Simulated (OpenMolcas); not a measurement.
**FNO-MP2/6-311++G(3df,3pd) (Cholesky decomposition, virtual fraction 0.5) run of C3H4 (cyclopropene)**

Wanted: the energy of C3H4 (cyclopropene). 

The results are computed with OpenMolcas 26.06.

**What is known from experiment.**

Cyclopropene, C₃H₄: gas-phase structure, dipole moment and proton coupling

Cyclopropene is a planar three-membered carbon ring of C₂ᵥ symmetry, in which a C=C double bond of 1.2934 ± 0.0003 Å is closed by a methylene group through two equal C–C single bonds of 1.5051 ± 0.0003 Å [1]. These lengths imply a ring angle of only about 51° at the methylene carbon. The olefinic C–H bonds measure 1.0719 ± 0.0006 Å and the methylene C–H bonds 1.0853 ± 0.0008 Å [1]. The olefinic hydrogens are bent far outward, with an H–C=C angle of 149.95 ± 0.06°, while the methylene H–C–H angle is 114.32 ± 0.12° [1].

All these parameters are compiled values from microwave spectroscopy of the gas. They belong to the rₘ(ρ) structure, in which the moments of inertia of the isotopologues are scaled to remove most of the vibrational contribution, so they are best compared with a computed equilibrium geometry.

The total dipole moment of the free molecule is 0.45 D, a compiled value [2]; by symmetry it lies along the twofold axis. The three-bond coupling between the two olefinic protons, from ¹H NMR, probably in solution rather than the gas, is compiled as 1.3 Hz [3]. This is far below the roughly 10 Hz usual for cis protons on an open-chain double bond, a reduction commonly attributed to the wide H–C=C angles.

Sources

[1] a printed reference work, on gas-phase structures of small organic molecules
[2] a printed reference work, on calculated versus experimental dipole moments of hydrocarbons
[3] a printed reference work, on proton NMR spin systems and coupling constants

This is context; the session makes no direct comparison.

### Step 1. Starting point

C3H4: 7 atoms, total charge 0, spin state singlet. SMILES: `C1=CC1`. The coordinates come from a GFN2-xTB relaxation.

Bond lengths: C1–C2 1.297 Å, C1–C3 1.501 Å, C2–C3 1.500 Å, C1–H4 1.061 Å, C2–H5 1.062 Å, C3–H6 1.085 Å, C3–H7 1.085 Å. Some angles: C1–C2–C3 64.4°, C2–C1–C3 64.4°, C1–C3–C2 51.2°, C1–C2–H5 151.3°, C3–C2–H5 144.3°, C2–C1–H4 151.2°, C3–C1–H4 144.5°, C1–C3–H6 119.6°, C1–C3–H7 119.7°, C2–C3–H6 119.7°.

### Step 2. The energy at FNO-MP2/6-311++G(3df,3pd) (Cholesky decomposition, virtual fraction 0.5)

run.input reads:

```
&gateway
baslib = $CurrDir
coord
7
bohr
C     -1.43587060    -0.47209138    -0.72232891
C      0.40521397     1.06395360    -1.22684799
C      0.63885971    -0.36717379     1.20793184
H     -3.19206868    -1.32258152    -1.18723934
H      1.29289392     2.41818804    -2.41087480
H      0.31955269     0.59845737     2.98831841
H      1.97140009    -1.91875232     1.35104080
basis = 6-311ppG3df3pd
group = NoSym
&seward
high
&scf
thresholds = 1e-07 0.0001 0.0001 0.001
prorbitals = 1
&mbpt2
fnomp2 = 0.5
domp2
frozen = 3
```

The basis set 6-311++G(3df,3pd) is read from a file made from the Basis Set Exchange's data (not shown).

Command:

```sh
$ export MOLCAS_MEM=1860
$ pymolcas run.input > run.log
```

What it wrote:

```text
--- Start Module: gateway ---

                                              &GATEWAY

                       available to each process: 1.9 GB of memory, 1 thread

 Basis Set     1 Label: C.6-311PPG3DF3PD
 Basis set is read from library:.
 basistype.tbl is not found

 Basis Set     2 Label: H.6-311PPG3DF3PD
 Basis set is read from library:.
 basistype.tbl is not found

++    Symmetry information:
      ---------------------

                    Character Table for C1

                             E
                    a        1  x, y, xy, Rz, z, xz, Ry, yz, Rx, I
--

++    Basis set information:
      ----------------------

      Basis set label: C.6-311PPG3DF3PD.........

      Electronic valence basis set:
      ------------------
      Associated Effective Charge   6.000000 au
      Associated Actual Charge      6.000000 au
      Nuclear Model: Point charge

[... 152 lines left out ...]
      Nuclear repulsion energy =   64.11366442
[... 44 lines left out ...]
                                   SCF        iterations: Energy and convergence statistics
[... 17 lines left out ...]
 *                                             SCF/KS-DFT Program, Final results                                             *
[... 75 lines left out ...]
      Dipole Moment (debye):
[... 36 lines left out ...]
      Nuclear repulsion energy =   64.11366442
[... 58 lines left out ...]
-------------------------------------------------------
 End FNO-MP2 section
-------------------------------------------------------

       SCF energy                           =     -115.8636024191 a.u.
       Second-order correlation energy      =       -0.4786314279 a.u.
       ( Opposite-Spin contribution         =       -0.3641701645 )
       ( Same-Spin contribution             =       -0.1119471551 )
       ( Truncation error estimate          =       -0.0025141083 )

       Total energy                         =     -116.3422338470 a.u.

       Reference weight ( Cref**2 )         =        0.85990

::    Total MBPT2 energy                             -116.3422338470

       Zeroth-order energy (E0)             =      -13.9557064727 a.u.

       Shanks-type energy S1(E)             =     -116.3444924461 a.u.

--- Stop Module: mbpt2 /rc=_RC_ALL_IS_WELL_ ---
--- Module mbpt2 spent 2 seconds ---

.##################.
.# Happy landing! #.
.##################.

    Timing: Wall=50.38 User=48.92 System=1.46
```

It took 51 s on 1 thread of Arm Neoverse V2, shared host; peak memory 0.29 GiB.

### Step 3. What came out

Level: FNO-MP2/6-311++G(3df,3pd) (Cholesky decomposition, virtual fraction 0.5), 3 core orbitals frozen.

| quantity | value |
| --- | --- |
| total energy | -116.34223 Eh |
| dipole moment (mean-field density) | 0.46 D |
| HOMO energy (Hartree–Fock orbitals) | -9.70 eV |
| LUMO energy (Hartree–Fock orbitals) | 1.22 eV |
| HOMO–LUMO gap (Hartree–Fock orbitals) | 10.92 eV |
| correlation energy (3 core orbitals frozen) | -478.6 mEh |
